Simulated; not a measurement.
# F2 (SMILES FF): single points off equilibrium

A test off equilibrium: a structure displaced at random from a GFN2-xTB minimum is computed at several levels, and each is set against CCSD(T).

Method: single points in def2-TZVPP; program: unnamed code, Gaussian basis.

Cores are frozen in the correlated methods.

## 1. Starting geometry

SMILES `FF`, 2 atoms, charge 0, spin multiplicity 1.

Atoms are counted from 1 here; the program's logs count them from 0.

Bond lengths: F1–F2 1.368 Å.

As a file:

```mol
F2
  3D, bonds by distance, orders not assigned

  2  1  0  0  0  0  0  0  0  0999 V2000
   -0.5186    0.2586   -0.2806 F   0  0
    0.5886   -0.2713    0.3240 F   0  0
  1  2  8  0
M  END
```

## 2. CCSD(T)/def2-TZVPP

run/in.yaml

```yaml
crystal:
  periodic: [false, false, false]
  atoms:
    - {symbol: F, position_ang: [-0.518600, 0.258600, -0.280600]}
    - {symbol: F, position_ang: [0.588600, -0.271300, 0.324000]}
basis:
  gaussian: {orbitals: def2-TZVPP}
correlation: {method: ccsd_t}
output: {forces: true}
```

The command line of these runs was not kept.

## 3. PBE0-D4/def2-TZVPP

Edit run/in.yaml of step 2 so:

```diff
@@ -7,3 +7,3 @@
   gaussian: {orbitals: def2-TZVPP}
-correlation: {method: ccsd_t}
-output: {forces: true}
+hamiltonian: {xc: pbe0, dispersion: d4}
+output: {forces: true, orbitals: {seedname: orbitals}}
```

## 4. wB97M-V/def2-TZVPP

Edit run/in.yaml of step 3 so:

```diff
@@ -7,3 +7,3 @@
   gaussian: {orbitals: def2-TZVPP}
-hamiltonian: {xc: pbe0, dispersion: d4}
-output: {forces: true, orbitals: {seedname: orbitals}}
+hamiltonian: {xc: {name: wB97M-V}}
+output: {forces: true}
```

## 5. r2SCAN-D4/def2-TZVPP

Edit run/in.yaml of step 4 so:

```diff
@@ -7,3 +7,3 @@
   gaussian: {orbitals: def2-TZVPP}
-hamiltonian: {xc: {name: wB97M-V}}
+hamiltonian: {xc: r2scan, dispersion: d4}
 output: {forces: true}
```

## 6. PBE-D4/def2-TZVPP

Edit run/in.yaml of step 5 so:

```diff
@@ -7,3 +7,3 @@
   gaussian: {orbitals: def2-TZVPP}
-hamiltonian: {xc: r2scan, dispersion: d4}
+hamiltonian: {xc: pbe, dispersion: d4}
 output: {forces: true}
```

## 7. SPW92/def2-TZVPP

Edit run/in.yaml of step 6 so:

```diff
@@ -7,3 +7,3 @@
   gaussian: {orbitals: def2-TZVPP}
-hamiltonian: {xc: pbe, dispersion: d4}
+hamiltonian: {xc: lda}
 output: {forces: true}
```

## 8. r2SCANh-D4/def2-TZVPP

Edit run/in.yaml of step 7 so:

```diff
@@ -7,3 +7,3 @@
   gaussian: {orbitals: def2-TZVPP}
-hamiltonian: {xc: lda}
+hamiltonian: {xc: {name: r2SCANh}, dispersion: d4}
 output: {forces: true}
```

(Steps that only read results are left out.)

**Question.** What will these runs give? Wanted: energy less free atoms, CCSD(T)/def2-TZVPP; RMS force component; RMS force error; HOMO and LUMO, PBE0-D4; T1 diagnostic.

As calculated:

| quantity | value |
| --- | --- |
| energy less free atoms, CCSD(T)/def2-TZVPP | -33.8 kcal/mol |
| RMS force component | 0.184 to 1.031 eV/Å over the methods |
| RMS force error | PBE0-D4 0.800, wB97M-V 0.640, r2SCAN-D4 0.250, PBE-D4 0.048, SPW92 0.603, r2SCANh-D4 0.540 eV/Å |
| HOMO and LUMO, PBE0-D4 | -11.55 and -3.06 eV |
| T1 diagnostic | 0.011 |

In words: Against CCSD(T) the functionals' energies less atoms differ by -44.1 to +0.8 kcal/mol, PBE-D4 by -18.6 kcal/mol. CCSD(T) in triple zeta still lacks some correlation energy of the bonds, so part of these gaps is its own basis error and they don't rank the functionals. The forces of PBE-D4 come nearest to CCSD(T), those of PBE0-D4 are farthest. Frozen-core CCSD(T) forces in triple zeta carry basis errors of their own, and this is one geometry, so small gaps rank nothing. The restricted Hartree–Fock reference is unstable towards an unrestricted one at one or more of these structures.

**Sources of the measured values.**

The values below, for gaseous F₂ in its electronic ground state, are compiled in reference works and serve as a guide rather than as fine tests. The bond dissociation energy is given as 37.8 kcal/mol at 298 K [1], 156 kJ/mol [3] and 1.66 eV [2]. The last exceeds the usual zero-kelvin value of 1.60 eV by about the zero-point energy. A static calculation without spin–orbit coupling gives a well deeper than the zero-kelvin dissociation energy by about 0.09 eV: some 0.06 eV is zero-point energy, and 0.03 eV comes from the spin–orbit lowering of the two separated atoms. The dissociation enthalpy at 298 K lies about 0.04 eV above the zero-kelvin value.

The equilibrium bond length is 1.4119 Å from Raman spectroscopy [4], also listed as 1.41 Å [2]. An old value of 1.435 Å [5] is too long. The rotational constant, 0.89 cm⁻¹ [9], agrees with the shorter distance; the longer one would give about 0.86 cm⁻¹.

For the stretching vibration, the harmonic constant is 916.6 cm⁻¹ [2], and this is the number to set beside a harmonic calculation. An older value of 892 cm⁻¹ [8] lies near the observed fundamental, which anharmonicity places some 20 cm⁻¹ below the harmonic constant.

The first ionisation energy is 15.686 eV [2] or, rounded, 15.7 eV [6]; an old value of 15.83 eV [7] is high against the usual 15.7 eV. The electron affinity is 2.96 eV [10], an older value slightly below the usual 3.0–3.1 eV. It is to be compared with a calculation in which the anion is relaxed to its own, much longer bond length. The polarizability volume is 1.3 Å³ [11], a rounded older value.

Sources

[1] a printed reference work, on bond dissociation energies of gaseous molecules
[2] a printed reference work, on atomic polarizabilities and spectroscopic constants of diatomic molecules
[3] a printed reference work, on preparation and properties of halogen fluorides
[4] a printed reference work, on bond lengths and angles of gas-phase inorganic molecules
[5] a printed reference work, on semiempirical orbital calculations compared with observed diatomic molecules
[6] a printed reference work, on Hartree-Fock wave functions of diatomic molecules
[7] a printed reference work, on ionisation energies of atoms and small molecules
[8] a printed reference work, on real-space finite-difference calculations of diatomic molecules
[9] a printed reference work, on rotational energy levels and spectroscopy of linear molecules
[10] a printed reference work, on molecular dipole moments, polarizabilities and electron affinities
[11] a printed reference work, on intermolecular forces, dipole moments and molecular polarizabilities

Cost: 7 timed runs behind this (inputs of 2 atoms) took 0.15 to 1.1 s of wall time each (median 0.45 s), on 4 threads (processor not recorded). For example: PBE-D4/def2-TZVPP, 0.2 s; PBE0-D4/def2-TZVPP, 0.2 s; r2SCAN-D4/def2-TZVPP, 0.45 s; r2SCANh-D4/def2-TZVPP, 0.45 s; wB97M-V/def2-TZVPP, 0.5 s; CCSD(T)/def2-TZVPP, 1.1 s. This isn't a like-for-like benchmark. The program was a development build.
